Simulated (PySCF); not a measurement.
# AsH₃: NMR shieldings, spin-spin couplings, relativistic core levels, part 2 of 2

PySCF 2.14.0. Atoms count from 0.

### Step 8. NMR shieldings: PBE0/pcJ-1 As:dyall-v2z, spin-free

Job settings and geometry (Å):

```
{"job": {"kind": "hnmr", "xc": "PBE0", "basis": {"default": "pcJ-1", "As": "dyall-v2z"}, "rel": "sf"}, "charge": 0, "multiplicity": 1}
As     0.048499    -0.029665     0.648231
H     -0.140851     1.243620    -0.169535
H     -0.965981    -0.789434    -0.199980
H      1.206881    -0.486901    -0.231971
```

With the program's defaults for keys left out, this is: PBE0/pcJ-1 As:dyall-v2z GIAO NMR shielding, spin-free X2C, Gaussian nuclei, gas phase.

Log:

```text
spin-free SCF
coarse grid: 14752 points
cycle   1  E = -2262.3180645972  dE = -2.255e-01  |g| = 2.203e-01  |ddm| = 1.322e+00
cycle   2  E = -2262.3198757615  dE = -1.811e-03  |g| = 1.260e-01  |ddm| = 2.173e-01
cycle   3  E = -2262.3212298739  dE = -1.354e-03  |g| = 3.032e-02  |ddm| = 8.377e-02
cycle   4  E = -2262.3212722499  dE = -4.238e-05  |g| = 5.073e-03  |ddm| = 7.651e-03
cycle   5  E = -2262.3212767514  dE = -4.501e-06  |g| = 1.614e-03  |ddm| = 6.327e-03
final grid: 29192 points
cycle   6  E = -2262.3213895904  dE = -6.387e-09  |g| = 2.285e-03  |ddm| = 2.189e-03
cycle   7  E = -2262.3213894492  dE =  1.412e-07  |g| = 2.968e-03  |ddm| = 2.227e-03
cycle   8  E = -2262.3213899445  dE = -4.953e-07  |g| = 7.837e-05  |ddm| = 1.071e-03
cycle   9  E = -2262.3213899459  dE = -1.419e-09  |g| = 4.752e-05  |ddm| = 1.582e-04
converged SCF energy = -2262.3213899459
check of the scalar solution
cycle   1  E = -2262.3213899459  dE = -2.262e+03  |FDS-SDF| = 4.752e-05
cycle   2  E = -2262.3213899462  dE = -3.265e-10  |FDS-SDF| = 5.247e-05
converged, E = -2262.3213899462

Field gradients (au) and densities at the nuclei (bohr^-3)
atom        Vxx        Vyy        Vzz        centre      nuclear mean
  0 As     1.1778     1.1783    -2.3561      32761.349      32724.160
  1 H     -0.0691    -0.0791     0.1482          0.404          0.404
  2 H     -0.0691    -0.0791     0.1482          0.404          0.404
  3 H     -0.0691    -0.0791     0.1482          0.404          0.404
without picture change
  0 As                          -2.4239                     51330.602

Core orbital energies (eV)
atom   shell        mean    spread
  0 As 1s       -11764.971   0.000
  0 As 2s        -1506.290   0.000
  0 As 3s         -198.326   0.000
  0 As 4s          -18.127   0.000
  0 As 2p        -1319.563   0.036
  0 As 3p         -139.986   0.123
  0 As 3d          -43.970   0.163

Shielding tensors (ppm)
atom      isotropic    diamagn.    paramagn.     s11        s22        s33       span
  0 As     1917.40     2887.88     -970.48    1838.43    1956.85    1956.91     118.48
  1 H        28.87       28.33        0.53      22.41      23.42      40.77      18.36
  2 H        28.87       28.33        0.53      22.41      23.42      40.77      18.36
  3 H        28.87       28.31        0.55      22.41      23.42      40.77      18.36
```

Wall time 3.5 s (1 thread of Arm Neoverse V1, shared host); peak memory 0.57 GiB.

### Step 9. Spin-spin couplings: PBE0/pcJ-1 As:dyall-v2z, spin-free

Job settings and geometry (Å):

```
{"job": {"kind": "hj", "xc": "PBE0", "basis": {"default": "pcJ-1", "As": "dyall-v2z"}, "rel": "sf", "atoms": [0]}, "charge": 0, "multiplicity": 1}
As     0.048499    -0.029665     0.648231
H     -0.140851     1.243620    -0.169535
H     -0.965981    -0.789434    -0.199980
H      1.206881    -0.486901    -0.231971
```

Level: PBE0/pcJ-1 As:dyall-v2z indirect spin-spin coupling, X2C without spin-orbit coupling, Gaussian nuclei, gas phase.

Log:

```text
spin-free SCF
coarse grid: 14752 points
cycle   1  E = -2262.3180645972  dE = -2.255e-01  |g| = 2.203e-01  |ddm| = 1.322e+00
cycle   2  E = -2262.3198757615  dE = -1.811e-03  |g| = 1.260e-01  |ddm| = 2.173e-01
cycle   3  E = -2262.3212298739  dE = -1.354e-03  |g| = 3.032e-02  |ddm| = 8.377e-02
cycle   4  E = -2262.3212722499  dE = -4.238e-05  |g| = 5.073e-03  |ddm| = 7.651e-03
cycle   5  E = -2262.3212767514  dE = -4.501e-06  |g| = 1.614e-03  |ddm| = 6.327e-03
final grid: 29192 points
cycle   6  E = -2262.3213895904  dE = -6.387e-09  |g| = 2.285e-03  |ddm| = 2.189e-03
cycle   7  E = -2262.3213894492  dE =  1.412e-07  |g| = 2.968e-03  |ddm| = 2.227e-03
cycle   8  E = -2262.3213899445  dE = -4.953e-07  |g| = 7.837e-05  |ddm| = 1.071e-03
cycle   9  E = -2262.3213899459  dE = -1.419e-09  |g| = 4.752e-05  |ddm| = 1.582e-04
converged SCF energy = -2262.3213899459
two-component SCF
cycle   1  E = -2262.3213899460  dE = -2.262e+03  |FDS-SDF| = 4.752e-05
cycle   2  E = -2262.3213899463  dE = -3.461e-10  |FDS-SDF| = 5.247e-05
converged, E = -2262.3213899463

Indirect spin-spin couplings
  i        j     bonds      J/Hz   K/1e19 T2/J   anisotropy/Hz
  0  75As   1   1H    1       30.92       14.98       207.8
  0  75As   2   1H    1       30.93       14.99       207.8
  0  75As   3   1H    1       30.98       15.01       207.8
```

It took 7.1 s on 1 thread of Arm Neoverse V1, shared host; peak memory 0.51 GiB.

### Step 10. Relativistic core levels: PBE0/pcJ-1 As:dyall-v2z, spin-free

Job settings and geometry (Å):

```
{"job": {"kind": "hxps", "xc": "PBE0", "basis": {"default": "pcJ-1", "As": "dyall-v2z"}, "rel": "sf", "holes": [[0, "3d"]]}, "charge": 0, "multiplicity": 1}
As     0.048499    -0.029665     0.648231
H     -0.140851     1.243620    -0.169535
H     -0.965981    -0.789434    -0.199980
H      1.206881    -0.486901    -0.231971
```

With the program's defaults for keys left out, this is: PBE0/pcJ-1 As:dyall-v2z core ionisation, delta-SCF with one localised hole, spin-free X2C, Gaussian nuclei, gas phase.

Log:

```text
spin-free SCF
coarse grid: 14752 points
cycle   1  E = -2262.3180645972  dE = -2.255e-01  |g| = 2.203e-01  |ddm| = 1.322e+00
cycle   2  E = -2262.3198757615  dE = -1.811e-03  |g| = 1.260e-01  |ddm| = 2.173e-01
cycle   3  E = -2262.3212298739  dE = -1.354e-03  |g| = 3.032e-02  |ddm| = 8.377e-02
cycle   4  E = -2262.3212722499  dE = -4.238e-05  |g| = 5.073e-03  |ddm| = 7.651e-03
cycle   5  E = -2262.3212767514  dE = -4.501e-06  |g| = 1.614e-03  |ddm| = 6.327e-03
final grid: 29192 points
cycle   6  E = -2262.3213895904  dE = -6.387e-09  |g| = 2.285e-03  |ddm| = 2.189e-03
cycle   7  E = -2262.3213894492  dE =  1.412e-07  |g| = 2.968e-03  |ddm| = 2.227e-03
cycle   8  E = -2262.3213899445  dE = -4.953e-07  |g| = 7.837e-05  |ddm| = 1.071e-03
cycle   9  E = -2262.3213899459  dE = -1.419e-09  |g| = 4.752e-05  |ddm| = 1.582e-04
converged SCF energy = -2262.3213899459
two-component SCF
cycle   1  E = -2262.3213899460  dE = -2.262e+03  |FDS-SDF| = 4.752e-05
cycle   2  E = -2262.3213899463  dE = -3.461e-10  |FDS-SDF| = 5.247e-05
converged, E = -2262.3213899463

Field gradients (au) and densities at the nuclei (bohr^-3)
atom        Vxx        Vyy        Vzz        centre      nuclear mean
  0 As     1.1778     1.1783    -2.3561      32761.349      32724.160
  1 H     -0.0691    -0.0791     0.1482          0.404          0.404
  2 H     -0.0691    -0.0791     0.1482          0.404          0.404
  3 H     -0.0691    -0.0791     0.1482          0.404          0.404
without picture change
  0 As                          -2.4239                     51330.602

Core orbital energies (eV)
atom   shell        mean    spread
  0 As 1s       -11764.971   0.000
  0 As 2s        -1506.290   0.000
  0 As 3s         -198.326   0.000
  0 As 4s          -18.127   0.000
  0 As 2p1/2     -1319.575   0.000
  0 As 2p3/2     -1319.558   0.036
  0 As 3p1/2      -140.027   0.000
  0 As 3p3/2      -139.965   0.123
  0 As 3d3/2       -44.043   0.000
  0 As 3d5/2       -43.922   0.062

hole in 3d5/2 of atom 0
cycle   1  E = -2260.2149295071  dE = -2.260e+03  |FDS-SDF| = 1.941e+00
cycle   2  E = -2260.2676759144  dE = -5.275e-02  |FDS-SDF| = 2.187e+00
cycle   3  E = -2260.5211669835  dE = -2.535e-01  |FDS-SDF| = 1.337e-01
cycle   4  E = -2260.5233090029  dE = -2.142e-03  |FDS-SDF| = 1.254e-02
cycle   5  E = -2260.5233423291  dE = -3.333e-05  |FDS-SDF| = 1.927e-03
cycle   6  E = -2260.5233436279  dE = -1.299e-06  |FDS-SDF| = 6.210e-04
cycle   7  E = -2260.5233438588  dE = -2.310e-07  |FDS-SDF| = 2.835e-04
cycle   8  E = -2260.5233439453  dE = -8.648e-08  |FDS-SDF| = 1.050e-04
converged, E = -2260.5233439453

Core binding energies (eV)
atom   line    delta-SCF   -orbital   splitting
  0 As 3d         48.955      43.97         -
```

Run time: 4.7 s. Hardware: 1 thread of Arm Neoverse V1, shared host; peak memory 0.53 GiB.

### Step 11. Relativistic core levels: PBE0/pcJ-1 As:dyall-v2z, non-relativistic

Job settings and geometry (Å):

```
{"job": {"kind": "hxps", "xc": "PBE0", "basis": {"default": "pcJ-1", "As": "dyall-v2z"}, "rel": "nr", "holes": [[0, "3d"]]}, "charge": 0, "multiplicity": 1}
As     0.048499    -0.029665     0.648231
H     -0.140851     1.243620    -0.169535
H     -0.965981    -0.789434    -0.199980
H      1.206881    -0.486901    -0.231971
```

Level: PBE0/pcJ-1 As:dyall-v2z core ionisation, delta-SCF with one localised hole, non-relativistic, Gaussian nuclei, gas phase.

Log:

```text
non-relativistic SCF
coarse grid: 14752 points
cycle   1  E = -2237.3727978921  dE = -1.550e+01  |g| = 1.873e+00  |ddm| = 1.399e+00
cycle   2  E = -2237.3731358155  dE = -3.379e-04  |g| = 9.061e-01  |ddm| = 2.255e-01
cycle   3  E = -2237.3912119292  dE = -1.808e-02  |g| = 4.410e-01  |ddm| = 2.171e-01
cycle   4  E = -2237.3987315489  dE = -7.520e-03  |g| = 3.168e-02  |ddm| = 1.179e-01
cycle   5  E = -2237.3988520285  dE = -1.205e-04  |g| = 5.440e-03  |ddm| = 3.226e-02
cycle   6  E = -2237.3988614424  dE = -9.414e-06  |g| = 2.722e-04  |ddm| = 7.118e-03
final grid: 29192 points
cycle   7  E = -2237.3988677490  dE = -9.970e-09  |g| = 2.721e-04  |ddm| = 3.675e-04
cycle   8  E = -2237.3988677511  dE = -2.039e-09  |g| = 2.962e-04  |ddm| = 2.021e-04
cycle   9  E = -2237.3988677554  dE = -4.341e-09  |g| = 1.895e-05  |ddm| = 7.106e-05
converged SCF energy = -2237.3988677554
two-component SCF
cycle   1  E = -2237.3988677554  dE = -2.237e+03  |FDS-SDF| = 1.895e-05
cycle   2  E = -2237.3988677555  dE = -8.959e-11  |FDS-SDF| = 1.450e-05
converged, E = -2237.3988677555

Field gradients (au) and densities at the nuclei (bohr^-3)
atom        Vxx        Vyy        Vzz        centre      nuclear mean
  0 As     1.1713     1.1717    -2.3430      24444.190      24427.568
  1 H     -0.0705    -0.0809     0.1514          0.405          0.405
  2 H     -0.0705    -0.0809     0.1514          0.405          0.405
  3 H     -0.0705    -0.0809     0.1514          0.405          0.405

Core orbital energies (eV)
atom   shell        mean    spread
  0 As 1s       -11596.349   0.000
  0 As 2s        -1467.531   0.000
  0 As 3s         -191.967   0.000
  0 As 4s          -17.820   0.000
  0 As 2p1/2     -1310.913   0.000
  0 As 2p3/2     -1310.894   0.038
  0 As 3p1/2      -138.661   0.000
  0 As 3p3/2      -138.597   0.129
  0 As 3d3/2       -45.142   0.000
  0 As 3d5/2       -45.018   0.062

hole in 3d5/2 of atom 0
cycle   1  E = -2235.2499415671  dE = -2.235e+03  |FDS-SDF| = 1.945e+00
cycle   2  E = -2235.3086317102  dE = -5.869e-02  |FDS-SDF| = 2.165e+00
cycle   3  E = -2235.5564485598  dE = -2.478e-01  |FDS-SDF| = 1.305e-01
cycle   4  E = -2235.5584981804  dE = -2.050e-03  |FDS-SDF| = 1.247e-02
cycle   5  E = -2235.5585312619  dE = -3.308e-05  |FDS-SDF| = 1.855e-03
cycle   6  E = -2235.5585324697  dE = -1.208e-06  |FDS-SDF| = 5.798e-04
cycle   7  E = -2235.5585326770  dE = -2.073e-07  |FDS-SDF| = 2.717e-04
cycle   8  E = -2235.5585327536  dE = -7.658e-08  |FDS-SDF| = 1.004e-04
converged, E = -2235.5585327536

Core binding energies (eV)
atom   line    delta-SCF   -orbital   splitting
  0 As 3d         50.107      45.07         -
```

Run time: 4.4 s. Hardware: 1 thread of Arm Neoverse V1, shared host; peak memory 0.53 GiB.

### Step 12. Shieldings side by side

| run | As0 | H3 | H1 | H2 | time |
| --- | --- | --- | --- | --- | --- |
| step 3, PBE0/pcJ-1 As:dyall-v2z, spin–orbit | 2136.6 | 30.0 | 30.0 | 30.0 | 11 s |
| step 6, PBE0/pcJ-1 As:dyall-v2z, non-relativistic | 1912.7 | 28.9 | 28.9 | 28.9 | 3 s |
| step 8, PBE0/pcJ-1 As:dyall-v2z, spin-free | 1917.4 | 28.9 | 28.9 | 28.9 | 3.5 s |

### Step 13. Summary of results

This closing draws on all 2 parts.

| quantity | value |
| --- | --- |
| point group | C3v |
| rotational constants (main isotopes) | 111.79, 111.77, 104.15 GHz |
| energy from spin-orbit coupling (step 3, PBE0/pcJ-1 As:dyall-v2z, spin–orbit) | -0.0527 Eh |
| shieldings (step 3, PBE0/pcJ-1 As:dyall-v2z, spin–orbit) | As0 2136.6, H1 30.0, H2 30.0, H3 30.0 ppm |
| energy from spin-orbit coupling (step 4, PBE0/pcJ-1 As:dyall-v2z, spin–orbit) | -0.0527 Eh |
| largest reduced coupling (step 4, PBE0/pcJ-1 As:dyall-v2z, spin–orbit) | As0–H3: J = 25.5 Hz, K = 12·10¹⁹ T²/J |
| As0 3d5/2 binding energy (step 5, PBE0/pcJ-1 As:dyall-v2z, spin–orbit) | 48.9 eV, 3d3/2 49.7 eV |
| energy from spin-orbit coupling (step 5, PBE0/pcJ-1 As:dyall-v2z, spin–orbit) | -0.0527 Eh |
| shieldings (step 6, PBE0/pcJ-1 As:dyall-v2z, non-relativistic) | As0 1912.7, H1 28.9, H2 28.9, H3 28.9 ppm |
| largest reduced coupling (step 7, PBE0/pcJ-1 As:dyall-v2z, non-relativistic) | As0–H3: J = 55.5 Hz, K = 27·10¹⁹ T²/J |
| shieldings (step 8, PBE0/pcJ-1 As:dyall-v2z, spin-free) | As0 1917.4, H1 28.9, H2 28.9, H3 28.9 ppm |
| largest reduced coupling (step 9, PBE0/pcJ-1 As:dyall-v2z, spin-free) | As0–H3: J = 31.0 Hz, K = 15·10¹⁹ T²/J |
| As0 3d binding energy (step 10, PBE0/pcJ-1 As:dyall-v2z, spin-free) | 49.0 eV |
| As0 3d binding energy (step 11, PBE0/pcJ-1 As:dyall-v2z, non-relativistic) | 50.1 eV |

What this shows: Over 3 steps the energy fell by 0.024 eV; of the close pairs, As0–H3 changed most, 1.501 to 1.525 Å. No frequency check was run at this level, so the end point may be a saddle. In step 3, As0 has the widest tensor, 94 ppm. As0 moves most between the runs, by 224 ppm; the labels say what changes from run to run.
